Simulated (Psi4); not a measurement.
# GeO (SMILES [O]=[Ge]): SCAN/cc-pVDZ (sweep point 1)

Aim: the vertical singlet–triplet gap of GeO at SCAN/cc-pVDZ (sweep point 1), from 2 runs. Input form: a Python script.

The calculation is run with Psi4 1.11.

**What is known from experiment.**

Germanium monoxide is a closed-shell diatomic with ten valence electrons, isovalent with CO and SiO, and it has a short, strong and polar multiple bond.

The equilibrium Ge–O distance in the X ¹Σ⁺ ground state, compiled from spectroscopy, is 1.625 Å [2]. Two other reference works give 1.651 Å [3] and 1.650 Å [4] for the gaseous molecule. These are old values, too long by about 0.03 Å, and the shorter distance is the one to set beside a computed equilibrium geometry.

The harmonic wavenumber ωₑ of the ground state is 986.49 cm⁻¹, also a compiled spectroscopic value [2]. The observed stretching fundamental of ⁷⁴Ge¹⁶O in an inert gas matrix is 973 cm⁻¹ [5]. The two are different quantities: anharmonicity lowers the fundamental by roughly 9 cm⁻¹, and the matrix can shift it further. A harmonic calculation therefore belongs beside ωₑ.

For the strength of the bond, reference works give 669 kJ/mol [6] and, in an older compilation, a dissociation energy of 6.89 eV [7]; on a common scale they differ by about 4 kJ/mol. Both are somewhat higher than the later accepted value of roughly 660 kJ/mol. The polarity of the bond appears in a total dipole moment of 3.282 D for the gaseous molecule [1].

The compiled standard entropy of the gas, 219.91 J/(mol K) [8], is an old value, lower than later tables by about 4 J/(mol K).

Sources

[1] a printed reference work, on electric dipole moments of small molecules
[2] a printed reference work, on spectroscopic constants of ground-state diatomic molecules
[3] a printed reference work, on bond energies and lengths of gaseous monoxides
[4] a printed reference work, on bond properties of heteronuclear diatomic molecules
[5] a printed reference work, on vibrational frequencies of diatomic molecules and radicals
[6] a printed reference work, on melting points, boiling points and bond dissociation energies
[7] a printed reference work, on electron affinities and diatomic molecule dissociation energies
[8] a printed reference work, on germanium electrode potentials and thermodynamic data

This is context; the session makes no direct comparison.

## (1) The system as given

GeO has 2 atoms, charge 0, and is taken as a singlet. As SMILES, `[O]=[Ge]`. The shape is that of a PBE0-D4/def2-TZVP optimisation.

Bond lengths: O1–Ge2 1.623 Å.

## (2) The energy at SCAN/cc-pVDZ (sweep point 1)

Input file calc.py:

```python
import psi4

psi4.set_memory('1600 MB')
psi4.set_num_threads(1)
psi4.set_output_file('output.dat', False)

geom = psi4.geometry("""
O      0.00000000     0.00000000    -0.04353929
Ge     0.00000000     0.00000000     3.02267363
units au
symmetry c1
""")

psi4.set_options({
    'basis': 'cc-pVDZ',
    'puream': True,
    'scf_type': 'pk',
    'dft_radial_points': 99,
    'dft_spherical_points': 590,
})

e = psi4.energy("SCAN")
print(f'total energy {e:.8f} hartree = {e * 27.211386:.5f} eV')
```

The run is started by

```
python calc.py
```

output.dat:

```text
[...]
  Running in c1 symmetry.
[...]
  Nuclear repulsion =   83.490614213444772
[...]
  Multiplicity = 1
[...]
  Nalpha       = 20
  Nbeta        = 20
[...]
    Number of basis functions: 41
[...]
   @RKS iter   1: -2151.92948292005212   -3.29399e+00   2.28235e-02 DIIS/ADIIS
[...]
   @RKS iter   9: -2152.32959356832635   -1.64991e-07   8.92510e-07 DIIS
[...]
    Orbital Energies [Eh]
    ---------------------
    Doubly Occupied:
       1A   -398.332366     2A    -49.693469     3A    -44.175110
       4A    -44.175110     5A    -44.171259     6A    -18.952697
       7A     -6.208928     8A     -4.358966     9A     -4.358966
      10A     -4.350075    11A     -1.171409    12A     -1.165027
      13A     -1.165025    14A     -1.159393    15A     -1.159393
      16A     -0.883385    17A     -0.429462    18A     -0.285940
      19A     -0.285940    20A     -0.269484
[...]
  @RKS Final Energy: -2152.32959356832635
   => Energetics <=
    Nuclear Repulsion Energy =             83.4906142134447720
    One-Electron Energy =               -3163.9295199547200355
    Two-Electron Energy =                1015.7983659787691977
    DFT Exchange-Correlation Energy =     -87.6890538058201372
    Empirical Dispersion Energy =           0.0000000000000000
    VV10 Nonlocal Energy =                  0.0000000000000000
    Total Energy =                      -2152.3295935683263451
[...]
 Multipole Moments:
 ------------------------------------------------------------------------------------
     Multipole            Electronic (a.u.)      Nuclear  (a.u.)        Total (a.u.)
 ------------------------------------------------------------------------------------
 L = 1.  Multiply by 2.5417464519 to convert [e a0] to [Debye]
 Dipole X            :         -0.0000000            0.0000000           -0.0000000
 Dipole Y            :         -0.0000000            0.0000000           -0.0000000
 Dipole Z            :          3.8165963           -2.7121121            1.1044842
 Magnitude           :                                                    1.1044842
[...]
```

The script printed:

```text
total energy -2152.32959357 hartree = -58567.87137 eV
```

Run time: 12 s. Hardware: 1 thread of Intel Xeon at 2.70GHz, shared host; peak memory 0.72 GiB.

## (3) The triplet, same level

Input file job.py:

```python
import psi4

psi4.set_memory(1600000000)
psi4.set_num_threads(1)
psi4.set_output_file('psi4.out', False)

geom = psi4.geometry("""
0 3
O      0.00000000     0.00000000    -0.04353929
Ge     0.00000000     0.00000000     3.02267363
units au
symmetry c1
""")

psi4.set_options({
    'basis': 'cc-pVDZ',
    'reference': 'uks',
    'puream': True,
    'scf_type': 'pk',
    'dft_radial_points': 99,
    'dft_spherical_points': 590,
    'maxiter': 100,
})

E = psi4.energy('scan')
print(f'scan energy: {E:.10f} Eh')
```

The run is started by

```
python job.py
```

psi4.out:

```text
[...]
  Running in c1 symmetry.
[...]
  Nuclear repulsion =   83.490614213444772
[...]
  Multiplicity = 3
[...]
  Nalpha       = 21
  Nbeta        = 19
[...]
    Number of basis functions: 41
[...]
   @UKS iter   1: -2151.70432675290704   -3.06883e+00   2.29642e-02 ADIIS/DIIS
[...]
   @UKS iter  13: -2152.18863610979452   -2.70120e-09   8.76082e-08 DIIS
[...]
   @S^2 Observed:                2.007814669E+00
[...]
    Orbital Energies [Eh]
    ---------------------
    Alpha Occupied:
       1A   -398.351651     2A    -49.711010     3A    -44.194033
       4A    -44.191947     5A    -44.190856     6A    -19.004755
       7A     -6.227682     8A     -4.379373     9A     -4.377372
      10A     -4.368646    11A     -1.201478    12A     -1.186067
      13A     -1.179128    14A     -1.178997    15A     -1.178409
      16A     -0.938702    17A     -0.484428    18A     -0.343619
      19A     -0.324137    20A     -0.322179    21A     -0.136884
    Alpha Virtual:
      22A     -0.120527    23A      0.019694    24A      0.212988
      25A      0.277594    26A      0.290693    27A      0.344800
[...]
  @UKS Final Energy: -2152.18863610979452
   => Energetics <=
    Nuclear Repulsion Energy =             83.4906142134447720
    One-Electron Energy =               -3162.9290648946898727
    Two-Electron Energy =                1014.9422489543824213
    DFT Exchange-Correlation Energy =     -87.6924343829316797
    Empirical Dispersion Energy =           0.0000000000000000
    VV10 Nonlocal Energy =                  0.0000000000000000
    Total Energy =                      -2152.1886361097945155
[...]
 Multipole Moments:
 ------------------------------------------------------------------------------------
     Multipole            Electronic (a.u.)      Nuclear  (a.u.)        Total (a.u.)
 ------------------------------------------------------------------------------------
 L = 1.  Multiply by 2.5417464519 to convert [e a0] to [Debye]
 Dipole X            :          0.0000000            0.0000000            0.0000000
 Dipole Y            :          0.0000000            0.0000000            0.0000000
 Dipole Z            :          3.5958435           -2.7121121            0.8837314
 Magnitude           :                                                    0.8837314
[...]
```

Standard output:

```text
scan energy: -2152.1886361098 Eh
```

Wall time 16 s (1 thread of Intel Xeon at 2.70GHz, shared host); peak memory 0.72 GiB.

## (4) What came out

At SCAN/cc-pVDZ (sweep point 1):

| quantity | value |
| --- | --- |
| singlet: total energy | -2152.32959 Eh |
| singlet: dipole moment | 2.81 D |
| singlet: HOMO energy | -7.33 eV |
| singlet: LUMO energy | -2.58 eV |
| singlet: HOMO–LUMO gap | 4.75 eV |
| triplet: total energy | -2152.18864 Eh |
| triplet: dipole moment | 2.25 D |
| triplet: HOMO energy (highest over α and β) | -3.72 eV |
| triplet: ⟨S²⟩ | 2.008 |
| vertical energy of the triplet above the singlet | 3.836 eV |

At this shape the triplet lies 3.84 eV (88 kcal/mol) above the singlet.
